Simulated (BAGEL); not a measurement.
# CS (carbon monosulfide) at NEVPT2(8,8)/def2-SVP (density fitting with svp-jkfit, 3 states averaged), part 1 of 2

Aim: the energy change on altering one bond length of CS (carbon monosulfide) at NEVPT2(8,8)/def2-SVP (density fitting with svp-jkfit, 3 states averaged), from 2 runs. 

The calculation is run with BAGEL 1.2.2.

5 further runs of the same task are left out: 3 that didn't finish, 2 set aside as unsound or not needed.

**Experimental background.**

Carbon monosulfide is a diatomic molecule, described here in the gas phase. The values are compiled ones from reference works.

The equilibrium distance between carbon and sulfur is given as 1.53 Å [5], and a second compilation puts the bond length at 1.5349 Å [7], which rounds to the same figure. The rotational constant of the vibrational ground state, B₀, is 0.817085 cm⁻¹ [9]. Zero-point vibration makes B₀ smaller, by roughly 0.4 %, than the constant Bₑ that follows from a calculated equilibrium bond length.

The electric dipole moment is listed as 1.958 D [4] and as 1.98 D [5], a difference of about 0.02 D.

For the first ionisation energy, one compilation gives 11.33 ± 0.01 eV [1] and another 11.71 eV [2]. The higher figure is an old one and lies well above the usual value of about 11.3 eV, so the lower is to be preferred. Electron spectroscopy gives a vertical ionisation energy of 11.4 eV for the outermost valence shell [3]; this refers to ionisation at the geometry of the neutral molecule, and is to be compared with a calculation in which the ion is not allowed to relax. The electron affinity is small, at 0.21 eV [6] or 0.20 eV [2].

The energy needed to break the molecule into its atoms is listed as 173.6 ± 3.5 kcal/mol [7], an old value; more recent work places it slightly lower. The proton affinity, which measures the energy released when the gaseous molecule takes up a proton, is 791.5 kJ/mol [8].

Sources

[1] a printed reference work, on ionization potentials of gas-phase molecules
[2] a printed reference work, on absolute electronegativity and hardness of atoms and ligands
[3] a printed reference work, on molecular photoionization in astrophysics and aeronomy
[4] a printed reference work, on electric dipole moments of small molecules
[5] a printed reference work, on bond lengths and dipole moments of small molecules
[6] a printed reference work, on molecular dipole moments, polarizabilities and electron affinities
[7] a printed reference work, on bond lengths and energies of heteronuclear diatomics
[8] a printed reference work, on gas-phase proton affinities of small molecules
[9] a printed reference work, on infrared, rotational and Raman spectroscopy of small molecules

The runs below aren't set against these values.

## 1. The molecule

CS: 2 atoms, total charge 0, spin state singlet. SMILES: `[C-]#[S+]`. Geometry: the measured bond length.

Bond lengths: C1–S2 1.535 Å.

## 2. The energy at NEVPT2(8,8)/def2-SVP (density fitting with svp-jkfit, 3 states averaged)

Input file input.json:

```json
{ "bagel" : [

{
  "title" : "molecule",
  "basis" : "svp",
  "df_basis" : "svp-jkfit",
  "angstrom" : true,
  "geometry" : [
    { "atom" : "C", "xyz" : [       0.000000,       0.000000,       0.000000 ] },
    { "atom" : "S", "xyz" : [       0.000000,       0.000000,       1.534941 ] }
  ]
},

{ "title" : "hf", "charge" : 0 },

{
  "title" : "nevpt2",
  "nstate" : 3,
  "nact" : 8,
  "nclosed" : 7,
  "charge" : 0,
  "maxiter" : 200,
  "natocc" : true,
  "ncore" : 6,
  "istate" : 0
}

]}
```

The run is started by

```sh
BAGEL_NUM_THREADS=1 BAGEL input.json > input.out
```

Standard output:

```text
* using 1 threads per process

  ===============================================================
  ===============================================================

  *** Geometry ***

  { "atom" : "C", "xyz" : [      0.000000,      0.000000,      0.000000 ] },
  { "atom" : "S", "xyz" : [      0.000000,      0.000000,      2.900618 ] },

  Number of auxiliary basis functions:      203

  Since a DF basis is specified, we compute 2- and 3-index integrals:
    o Being stored without compression. Storage requirement is 0.002 GB

  Number of basis functions:       32
  Number of electrons      :       22

    * METHOD: MOLECULE                             0.03

  *** RHF ***

  === Nuclear Repulsion ===
    33.0963940792

      * DIIS with orbital gradients will be used.

  === RHF iteration (svp) ===
      0       -435.14872551          0.00836112           0.00
      1       -435.16014704          0.00504523           0.00
      2       -435.16291635          0.00202374           0.00
      3       -435.16379670          0.00042941           0.00
      4       -435.16385699          0.00011923           0.00
      5       -435.16386169          0.00001522           0.00
      6       -435.16386175          0.00000300           0.00
      7       -435.16386175          0.00000059           0.00
      8       -435.16386175          0.00000016           0.00
      9       -435.16386175          0.00000008           0.00
     10       -435.16386175          0.00000002           0.00
     11       -435.16386175          0.00000001           0.00
    * SCF iteration converged.

    * Permanent dipole moment:
           (    0.000000,     0.000000,    -0.587387) a.u.

    * METHOD: HF                                   0.06

    * freezing 6 orbitals
  ---------------------------
      CASSCF calculation
  ---------------------------

    * nstate   :      3
    * nclosed  :      7
    * nact     :      8
    * nvirt    :     17
  === CASSCF iteration (svp) ===

    * Using the second-order algorithm

      0  0      -435.24048303     1.36e-02      0.10
      0  1      -435.03717885     0.00e+00      0.10
      0  2      -435.03717885     0.00e+00      0.10

      1  0      -435.26098428     1.69e-03      0.11
      1  1      -435.06578741     0.00e+00      0.11
      1  2      -435.06578741     0.00e+00      0.11

      2  0      -435.26767275     5.86e-04      0.12
      2  1      -435.06907117     0.00e+00      0.12
      2  2      -435.06907117     0.00e+00      0.12

      3  0      -435.26909959     2.63e-04      0.11
      3  1      -435.06937778     0.00e+00      0.11
      3  2      -435.06937778     0.00e+00      0.11

      4  0      -435.26929694     1.16e-04      0.11
      4  1      -435.06942911     0.00e+00      0.11
      4  2      -435.06942911     0.00e+00      0.11

      5  0      -435.26927476     6.43e-05      0.11
      5  1      -435.06948085     0.00e+00      0.11
      5  2      -435.06948085     0.00e+00      0.11

      6  0      -435.26921171     4.69e-05      0.12
      6  1      -435.06953269     0.00e+00      0.12
      6  2      -435.06953269     0.00e+00      0.12

      7  0      -435.26914656     3.92e-05      0.12
      7  1      -435.06957857     0.00e+00      0.12
      7  2      -435.06957857     0.00e+00      0.12

      8  0      -435.26908839     3.36e-05      0.11
      8  1      -435.06961693     0.00e+00      0.11
      8  2      -435.06961693     0.00e+00      0.11

      9  0      -435.26903883     2.87e-05      0.11
      9  1      -435.06964822     0.00e+00      0.11
      9  2      -435.06964822     0.00e+00      0.11

     10  0      -435.26899740     2.43e-05      0.11
     10  1      -435.06967346     0.00e+00      0.11
     10  2      -435.06967346     0.00e+00      0.11

     11  0      -435.26896312     2.04e-05      0.11
     11  1      -435.06969373     0.00e+00      0.11
     11  2      -435.06969373     0.00e+00      0.11

     12  0      -435.26893488     1.70e-05      0.11
     12  1      -435.06970999     0.00e+00      0.11
     12  2      -435.06970999     0.00e+00      0.11

     13  0      -435.26891171     1.41e-05      0.11
     13  1      -435.06972304     0.00e+00      0.11
     13  2      -435.06972304     0.00e+00      0.11

     14  0      -435.26889274     1.16e-05      0.11
     14  1      -435.06973352     0.00e+00      0.11
     14  2      -435.06973352     0.00e+00      0.11

     15  0      -435.26887723     9.60e-06      0.12
     15  1      -435.06974195     0.00e+00      0.12
     15  2      -435.06974195     0.00e+00      0.12

     16  0      -435.26886456     7.89e-06      0.11
     16  1      -435.06974873     0.00e+00      0.11
     16  2      -435.06974873     0.00e+00      0.11

     17  0      -435.26885422     6.47e-06      0.11
     17  1      -435.06975420     0.00e+00      0.11
     17  2      -435.06975420     0.00e+00      0.11

     18  0      -435.26884580     5.30e-06      0.11
     18  1      -435.06975862     0.00e+00      0.11
     18  2      -435.06975862     0.00e+00      0.11

     19  0      -435.26883893     4.34e-06      0.11
     19  1      -435.06976218     0.00e+00      0.11
     19  2      -435.06976218     0.00e+00      0.11

     20  0      -435.26883334     3.54e-06      0.11
     20  1      -435.06976507     0.00e+00      0.11
     20  2      -435.06976507     0.00e+00      0.11

     21  0      -435.26882878     2.89e-06      0.11
     21  1      -435.06976741     0.00e+00      0.11
     21  2      -435.06976741     0.00e+00      0.11

     22  0      -435.26882508     2.36e-06      0.11
     22  1      -435.06976930     0.00e+00      0.11
     22  2      -435.06976930     0.00e+00      0.11

     23  0      -435.26882206     1.92e-06      0.11
     23  1      -435.06977083     0.00e+00      0.11
     23  2      -435.06977083     0.00e+00      0.11

     24  0      -435.26881961     1.57e-06      0.11
     24  1      -435.06977208     0.00e+00      0.11
     24  2      -435.06977208     0.00e+00      0.11

     25  0      -435.26881761     1.28e-06      0.11
     25  1      -435.06977309     0.00e+00      0.11
     25  2      -435.06977309     0.00e+00      0.11

     26  0      -435.26881599     1.04e-06      0.11
     26  1      -435.06977391     0.00e+00      0.11
     26  2      -435.06977391     0.00e+00      0.11

     27  0      -435.26881467     8.45e-07      0.13
     27  1      -435.06977457     0.00e+00      0.13
     27  2      -435.06977457     0.00e+00      0.13

     28  0      -435.26881360     6.88e-07      0.11
     28  1      -435.06977511     0.00e+00      0.11
     28  2      -435.06977511     0.00e+00      0.11

     29  0      -435.26881272     5.60e-07      0.11
     29  1      -435.06977555     0.00e+00      0.11
     29  2      -435.06977555     0.00e+00      0.11

     30  0      -435.26881201     4.55e-07      0.11
     30  1      -435.06977591     0.00e+00      0.11
     30  2      -435.06977591     0.00e+00      0.11

     31  0      -435.26881144     3.70e-07      0.11
     31  1      -435.06977620     0.00e+00      0.11
     31  2      -435.06977620     0.00e+00      0.11

     32  0      -435.26881097     3.01e-07      0.11
     32  1      -435.06977643     0.00e+00      0.11
     32  2      -435.06977643     0.00e+00      0.11

     33  0      -435.26881059     2.45e-07      0.11
     33  1      -435.06977662     0.00e+00      0.11
     33  2      -435.06977662     0.00e+00      0.11

     34  0      -435.26881028     1.99e-07      0.11
     34  1      -435.06977678     0.00e+00      0.11
     34  2      -435.06977678     0.00e+00      0.11

     35  0      -435.26881002     1.62e-07      0.11
     35  1      -435.06977690     0.00e+00      0.11
     35  2      -435.06977690     0.00e+00      0.11

     36  0      -435.26880982     1.32e-07      0.11
     36  1      -435.06977701     0.00e+00      0.11
     36  2      -435.06977701     0.00e+00      0.11

     37  0      -435.26880965     1.07e-07      0.11
     37  1      -435.06977709     0.00e+00      0.11
     37  2      -435.06977709     0.00e+00      0.11

     38  0      -435.26880952     8.70e-08      0.11
     38  1      -435.06977716     0.00e+00      0.11
     38  2      -435.06977716     0.00e+00      0.11

     39  0      -435.26880941     7.07e-08      0.11
     39  1      -435.06977721     0.00e+00      0.11
     39  2      -435.06977721     0.00e+00      0.11

     40  0      -435.26880932     5.75e-08      0.11
     40  1      -435.06977726     0.00e+00      0.11
     40  2      -435.06977726     0.00e+00      0.11

     41  0      -435.26880924     4.67e-08      0.11
     41  1      -435.06977729     0.00e+00      0.11
     41  2      -435.06977729     0.00e+00      0.11

     42  0      -435.26880919     3.79e-08      0.11
     42  1      -435.06977732     0.00e+00      0.11
     42  2      -435.06977732     0.00e+00      0.11

     43  0      -435.26880914     3.08e-08      0.11
     43  1      -435.06977735     0.00e+00      0.11
     43  2      -435.06977735     0.00e+00      0.11

     44  0      -435.26880910     2.51e-08      0.11
     44  1      -435.06977737     0.00e+00      0.11
     44  2      -435.06977737     0.00e+00      0.11

     45  0      -435.26880907     2.04e-08      0.11
     45  1      -435.06977738     0.00e+00      0.11
     45  2      -435.06977738     0.00e+00      0.11

     46  0      -435.26880904     1.66e-08      0.11
     46  1      -435.06977740     0.00e+00      0.11
     46  2      -435.06977740     0.00e+00      0.11

     47  0      -435.26880902     1.35e-08      0.11
     47  1      -435.06977741     0.00e+00      0.11
     47  2      -435.06977741     0.00e+00      0.11

     48  0      -435.26880900     1.09e-08      0.11
     48  1      -435.06977742     0.00e+00      0.11
     48  2      -435.06977742     0.00e+00      0.11

     49  0      -435.26880899     8.89e-09      0.11
     49  1      -435.06977742     0.00e+00      0.11
     49  2      -435.06977742     0.00e+00      0.11

    * Second-order optimization converged. *

     guess   0:   closed 1111....             open ........
     guess   1:   closed 111.....             open ...11...
     guess   2:   closed 111.....             open ...1.1..

  === FCI iteration ===

      0  0      -435.14916770     5.86e-03      0.00
      0  1      -434.97669271     4.81e-03      0.00
      0  2      -434.97669271     4.81e-03      0.00

      1  0      -435.24166635     3.13e-03      0.00
      1  1      -435.05962386     1.84e-03      0.00
      1  2      -435.05962386     1.84e-03      0.00

      2  0      -435.26510982     1.23e-03      0.00
      2  1      -435.06870399     6.24e-04      0.00
      2  2      -435.06870399     6.24e-04      0.00

      3  0      -435.26844128     3.91e-04      0.00
      3  1      -435.06957121     2.26e-04      0.00
      3  2      -435.06957121     2.26e-04      0.00

      4  0      -435.26876525     1.27e-04      0.00
      4  1      -435.06974008     9.34e-05      0.00
      4  2      -435.06974008     9.34e-05      0.00

      5  0      -435.26880182     5.40e-05      0.00
      5  1      -435.06977011     4.06e-05      0.00
      5  2      -435.06977011     4.06e-05      0.00

      6  0      -435.26880825     1.66e-05      0.00
      6  1      -435.06977641     1.62e-05      0.00
      6  2      -435.06977641     1.62e-05      0.00

      7  0      -435.26880893     4.45e-06      0.00
      7  1      -435.06977729     5.64e-06      0.00
      7  2      -435.06977729     5.64e-06      0.00

      8  0      -435.26880898     1.62e-06      0.00
      8  1      -435.06977741     1.90e-06      0.00
      8  2      -435.06977741     1.90e-06      0.00

      9  0      -435.26880899     5.55e-07      0.00
      9  1      -435.06977742     5.74e-07      0.00
      9  2      -435.06977742     5.74e-07      0.00

     10  0      -435.26880899     1.40e-07      0.00
     10  1      -435.06977742     2.19e-07      0.00
     10  2      -435.06977742     2.19e-07      0.00

     11  0      -435.26880899     4.19e-08      0.00
     11  1      -435.06977742     7.09e-08      0.00
     11  2      -435.06977742     7.09e-08      0.00

     12  0      -435.26880899     1.14e-08      0.00
     12  1      -435.06977742     2.21e-08      0.00
     12  2      -435.06977742     2.21e-08      0.00

     13  0      -435.26880899     3.68e-09      0.01
     13  1      -435.06977742     7.00e-09      0.00
     13  2      -435.06977742     7.00e-09      0.00

     14  0      -435.26880899     1.05e-09      0.01
     14  1      -435.06977742     1.83e-09      0.00
     14  2      -435.06977742     1.83e-09      0.00

     15  0      -435.26880899     2.99e-10      0.01
     15  1      -435.06977742     5.95e-10      0.00
     15  2      -435.06977742     5.95e-10      0.00

     16  0 *    -435.26880899     9.07e-11      0.01
     16  1      -435.06977742     1.73e-10      0.00
     16  2      -435.06977742     1.73e-10      0.00

     17  0 *    -435.26880899     9.07e-11      0.00
     17  1 *    -435.06977742     4.72e-11      0.00
     17  2 *    -435.06977742     4.72e-11      0.00

     * ci vector, state   0, <S^2> = 0.0000
       2222....     0.9507817933
       22.22...    -0.1135119798
       2.22.2..    -0.1135119798
       2ba2ba..    -0.0753184817
       2ab2ab..    -0.0753184817
       222..2..    -0.0505136586
       222.2...    -0.0505136586

     * ci vector, state   1, <S^2> = 0.0000
       222ba...    -0.5933687890
       222ab...    -0.5933687890
       222b.a..     0.3201028333
       222a.b..     0.3201028333
       2.2ba2..     0.0856243560
       2.2ab2..     0.0856243560
       2bab2a..     0.0596123822
       2aba2b..     0.0596123822
       b2a22...    -0.0569203086
       a2b22...    -0.0569203086

     * ci vector, state   2, <S^2> = 0.0000
       222b.a..    -0.5933687890
       222a.b..    -0.5933687890
       222ab...    -0.3201028333
       222ba...    -0.3201028333
       22.a2b..    -0.0856243560
       22.b2a..    -0.0856243560
       2abba2..    -0.0596123822
       2baab2..    -0.0596123822
       ba22.2..    -0.0569203086
       ab22.2..    -0.0569203086

  === DF-NEVPT2 calculation ===

    * 3-index integral transformation done
    * assembly done

      NEVPT2 state 0 correlation energy:   -0.1396444882      0.01

          (+0)     -0.0041129420
          (+0)'    -0.0242163667
          (+1)     -0.0011368315
          (+1)'    -0.0029079670
          (+2)     -0.0008979126
          (-1)     -0.0106341226
          (-1)'    -0.0484458150
          (-2)     -0.0472925309

      NEVPT2 state 0 total energy:       -435.4084534765

    * METHOD: NEVPT2                              13.10

  ===============================================================
```

Wall time 14 s (1 thread of Intel Xeon Platinum 8488C (Sapphire Rapids), shared host); peak memory 0.54 GiB.

(Continued in part 2 of 2.)
